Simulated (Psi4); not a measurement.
**PBE0/cc-pVTZ run of SiH3Br (SiBrH3)**

Aim: the vertical ionisation energy of SiH3Br (SiBrH3) at PBE0/cc-pVTZ, from 2 runs. 

Program for the calculation: Psi4 1.11.

2 further runs of the same task are left out: 2 set aside as unsound or not needed.

**Experimental background.**

All values here refer to gaseous SiH₃Br and are taken from reference compilations.

Microwave spectroscopy gives the Si–Br bond length. One compilation lists 2.210 Å [4]; another lists 2.209 Å [3], an old value that is labelled as an equilibrium length but is probably an effective one. An effective length includes zero-point motion and would normally exceed the minimum-energy distance by a few thousandths of an ångström, more than the difference between the two entries.

Four of the molecule's six fundamentals, all from vibrational spectroscopy, are given here. The two Si–H stretches nearly coincide, with the symmetric ν₁ (a₁) at 2200 cm⁻¹ and the degenerate ν₄ (e) at 2196 cm⁻¹ [2]. The symmetric SiH₃ deformation ν₂ (a₁) lies at 930 cm⁻¹, and the Si–Br stretch ν₃ (a₁) at 430 cm⁻¹ [2]. These are observed transitions, not harmonic frequencies. Anharmonicity matters most for the Si–H stretches, whose harmonic wavenumbers lie higher by roughly 80 cm⁻¹, far more than the separation of ν₁ and ν₄.

Gas-phase measurement of the electric dipole moment gives a total of 1.33 ± 0.03 D [1].

Photoelectron spectroscopy of the gas gives a Si 2p binding energy of 108.0 eV [5], quoted as one energy for the 2p level as a whole.

Sources

[1] a printed reference work, on gas-phase electric dipole moments of inorganic molecules
[2] a printed reference work, on vibrational frequencies of small polyatomic molecules
[3] a printed reference work, on microwave rotational spectra and molecular bond lengths
[4] a printed reference work, on gas-phase molecular structures of inorganic molecules
[5] a printed reference work, on core-level binding energies from photoelectron spectroscopy

The runs below aren't set against these values.

### Step 1. Starting point

The species is SiH3Br (5 atoms), meant as a singlet with charge 0. As SMILES, `[H][Si]([H])([H])Br`. The coordinates come from a GFN2-xTB relaxation.

Bond lengths: Si1–Br2 2.210 Å, Si1–H3 1.454 Å, Si1–H4 1.454 Å, Si1–H5 1.453 Å. Angles: Br2–Si1–H3 105.6°, Br2–Si1–H4 105.6°, Br2–Si1–H5 105.7°, H3–Si1–H4 113.0°, H3–Si1–H5 113.0°, H4–Si1–H5 113.0°.

### Step 2. A single-point energy at PBE0/cc-pVTZ

Input file brh3si.py:

```python
import psi4

psi4.set_memory(1600000000)
psi4.set_num_threads(1)
psi4.core.set_output_file('brh3si.out', False)

mol = psi4.geometry("""
Si
Br 1 2.210396
H 1 1.453598 2 105.55095
H 1 1.45351 3 113.03313 2 114.95651
H 1 1.453458 4 113.04727 3 -130.02974
symmetry c1
no_reorient
no_com
""")

options = {'basis': 'cc-pVTZ', 'puream': True, 'e_convergence': 1e-09, 'd_convergence': 1e-08, 'scf_type': 'pk', 'dft_radial_points': 99, 'dft_spherical_points': 590}
psi4.set_options(options)

E, wfn = psi4.energy("pbe0", return_wfn=True)
psi4.oeprop(wfn, "MULLIKEN_CHARGES", "DIPOLE", "MAYER_INDICES")
print(f'total energy {E:.8f} hartree = {E * 27.211386:.5f} eV')
for k, v in sorted(psi4.core.scalar_variables().items()):
    print(f'{k:45s} {v:18.10f}')
```

Run with:

```
$ python brh3si.py
```

brh3si.out:

```text
[...]
  Running in c1 symmetry.
[...]
  Nuclear repulsion =  152.061522797583905
[...]
  Multiplicity = 1
[...]
  Nalpha       = 26
  Nbeta        = 26
[...]
    Number of basis functions: 119
[...]
   @RKS iter   1: -2864.85813008477817   -1.40283e+00   9.75834e-03 DIIS/ADIIS
[...]
   @RKS iter  10: -2865.11780424809058   -1.04592e-11   9.93379e-10 DIIS
[...]
    Orbital Energies [Eh]
    ---------------------
    Doubly Occupied:
       1A   -483.259740     2A    -66.298233     3A    -62.659992
       4A    -56.432575     5A    -56.430551     6A    -56.430550
       7A     -8.775636     8A     -6.582907     9A     -6.576036
      10A     -6.576034    11A     -5.365959    12A     -3.702100
      13A     -3.698437    14A     -3.698436    15A     -2.669970
      16A     -2.667804    17A     -2.667803    18A     -2.662182
      19A     -2.662182    20A     -0.797765    21A     -0.569837
      22A     -0.398293    23A     -0.398260    24A     -0.379348
      25A     -0.307838    26A     -0.307803
[...]
  @RKS Final Energy: -2865.11780424809058
   => Energetics <=
    Nuclear Repulsion Energy =            152.0615227975839048
    One-Electron Energy =               -4288.7554881563992240
    Two-Electron Energy =                1356.7865093276332118
    DFT Exchange-Correlation Energy =     -85.2103482169088693
    Empirical Dispersion Energy =           0.0000000000000000
    VV10 Nonlocal Energy =                  0.0000000000000000
    Total Energy =                      -2865.1178042480905788
[...]
 Multipole Moments:
 ------------------------------------------------------------------------------------
     Multipole            Electronic (a.u.)      Nuclear  (a.u.)        Total (a.u.)
 ------------------------------------------------------------------------------------
 L = 1.  Multiply by 2.5417464519 to convert [e a0] to [Debye]
 Dipole X            :          0.0009491           -0.0007254            0.0002237
 Dipole Y            :         -0.0017843            0.0013781           -0.0004062
 Dipole Z            :         10.2735295          -10.9110437           -0.6375143
 Magnitude           :                                                    0.6375144
[...]
  Mulliken Charges: (a.u.)
   Center  Symbol    Alpha    Beta     Spin     Total
       1    SI     6.89796  6.89796  0.00000  0.20408
       2    BR    17.60707 17.60707  0.00000 -0.21414
       3     H     0.49833  0.49833  0.00000  0.00335
       4     H     0.49832  0.49832  0.00000  0.00335
       5     H     0.49832  0.49832  0.00000  0.00336
   Total alpha = 26.00000, Total beta = 26.00000, Total charge = -0.00000
  Mayer Bond Indices:
[...]
```

On the terminal:

```text
total energy -2865.11780425 hartree = -77963.82651 eV
CURRENT ENERGY                                  -2865.1178042481
CURRENT REFERENCE ENERGY                        -2865.1178042481
DD SOLVATION ENERGY                                 0.0000000000
DFT FUNCTIONAL TOTAL ENERGY                     -2865.1178042481
DFT TOTAL ENERGY                                -2865.1178042481
DFT VV10 ENERGY                                     0.0000000000
DFT XC ENERGY                                     -85.2103482169
GRID ELECTRONS ALPHA                               25.9999998896
GRID ELECTRONS BETA                                25.9999998896
GRID ELECTRONS TOTAL                               51.9999997792
NUCLEAR REPULSION ENERGY                          152.0615227976
ONE-ELECTRON ENERGY                             -4288.7554881564
PCM POLARIZATION ENERGY                             0.0000000000
PE ENERGY                                           0.0000000000
SCF ITERATION ENERGY                            -2865.1178042481
SCF ITERATIONS                                     10.0000000000
SCF TOTAL ENERGY                                -2865.1178042481
TWO-ELECTRON ENERGY                              1356.7865093276
XC GRID RADIAL POINTS                              99.0000000000
XC GRID SPHERICAL POINTS                          590.0000000000
XC GRID TOTAL POINTS                           276409.0000000000
```

Run time: 23 s. Hardware: 1 thread of AMD EPYC 9R45 (Zen 5), shared host; peak memory 1.5 GiB.

### Step 3. The doublet cation: energy and gradient at UPBE0/cc-pVTZ

Input file job.dat:

```
memory 1.6 GB

molecule m {
  1 2
  Si    -0.001670     0.001880    -0.207420
  Br     0.013160    -0.019750     2.002820
  H      1.396060     0.010900    -0.606440
  H     -0.707900     1.215780    -0.582090
  H     -0.699650    -1.208820    -0.606880
  units angstrom
  symmetry c1
  no_reorient
  no_com
}

set {
  basis cc-pVTZ
  reference uks
  puream true
  e_convergence 1e-09
  d_convergence 1e-08
  scf_type pk
  dft_radial_points 99
  dft_spherical_points 590
  maxiter 200
}

energy_value = gradient('pbe0')
```

Run with:

```
$ psi4 job.dat job.out -n 1
```

job.out:

```text
[...]
  Running in c1 symmetry.
[...]
  Nuclear repulsion =  152.061548320894701
[...]
  Multiplicity = 2
[...]
  Nalpha       = 26
  Nbeta        = 25
[...]
    Number of basis functions: 119
[...]
   @UKS iter   1: -2864.55449002483783   -1.09919e+00   8.65864e-03 DIIS/ADIIS
[...]
   @UKS iter  36: -2864.72174530677057   -5.45697e-12   4.52951e-09 DIIS
[...]
   @S^2 Observed:                7.551612004E-01
[...]
    Orbital Energies [Eh]
    ---------------------
    Alpha Occupied:
       1A   -483.586908     2A    -66.526770     3A    -62.984665
       4A    -56.760386     5A    -56.755768     6A    -56.753718
       7A     -9.100279     8A     -6.913574     9A     -6.901376
      10A     -6.894426    11A     -5.595798    12A     -3.932845
      13A     -3.928400    14A     -3.926698    15A     -2.998624
      16A     -2.996919    17A     -2.991217    18A     -2.982790
      19A     -2.982269    20A     -1.110487    21A     -0.807307
      22A     -0.663959    23A     -0.648238    24A     -0.630838
      25A     -0.600621    26A     -0.571990
    Alpha Virtual:
[...]
  @UKS Final Energy: -2864.72174530677057
   => Energetics <=
    Nuclear Repulsion Energy =            152.0615483208947012
    One-Electron Energy =               -4273.7692103545841746
    Two-Electron Energy =                1341.9571371638917299
    DFT Exchange-Correlation Energy =     -84.9712204369728425
    Empirical Dispersion Energy =           0.0000000000000000
    VV10 Nonlocal Energy =                  0.0000000000000000
    Total Energy =                      -2864.7217453067705719
[...]
 Multipole Moments:
 ------------------------------------------------------------------------------------
     Multipole            Electronic (a.u.)      Nuclear  (a.u.)        Total (a.u.)
 ------------------------------------------------------------------------------------
 L = 1.  Multiply by 2.5417464519 to convert [e a0] to [Debye]
 Dipole X            :         -0.6909530            0.8045131            0.1135601
 Dipole Y            :          1.2199461           -1.2227851           -0.0028390
 Dipole Z            :       -122.1465728          123.5869737            1.4404009
 Magnitude           :                                                    1.4448732
[...]
  -Total Gradient:
     Atom            X                  Y                   Z
    ------   -----------------  -----------------  -----------------
       1        0.018398539071     0.001821527934     0.023264957168
       2       -0.003769245695    -0.000197418656    -0.021837212359
       3       -0.019645243855    -0.000486803406    -0.001481772800
       4        0.002630692378    -0.012163572760    -0.000199716764
       5        0.002384493450     0.011026234873     0.000252617053
[...]
```

It took 1.9 min on 1 thread of AMD EPYC 9R45 (Zen 5), shared host; peak memory 1.5 GiB.

### Step 4. Outcome

At PBE0/cc-pVTZ:

| quantity | value |
| --- | --- |
| singlet SiH3Br: total energy | -2865.11780 Eh |
| singlet SiH3Br: dipole moment | 1.62 D |
| singlet SiH3Br: HOMO energy | -8.38 eV |
| singlet SiH3Br: LUMO energy | -0.32 eV |
| singlet SiH3Br: HOMO–LUMO gap | 8.06 eV |
| doublet cation: total energy | -2864.72175 Eh |
| doublet cation: HOMO energy (highest over α and β) | -15.29 eV |
| doublet cation: LUMO energy (lowest over α and β) | -13.14 eV |
| doublet cation: ⟨S²⟩ | 0.755 |
| doublet cation: largest force on an atom | 1.528 eV/Å |
| vertical ionisation energy (to the doublet cation) | 10.777 eV |

**Reading.** The vertical ionisation energy comes to 10.78 eV (249 kcal/mol). −ε(HOMO) before ionisation, 8.38 eV, is 2.40 eV below this ionisation energy. Mulliken charges (singlet SiH3Br) run from -0.21 on Br2 to +0.20 on Si1.
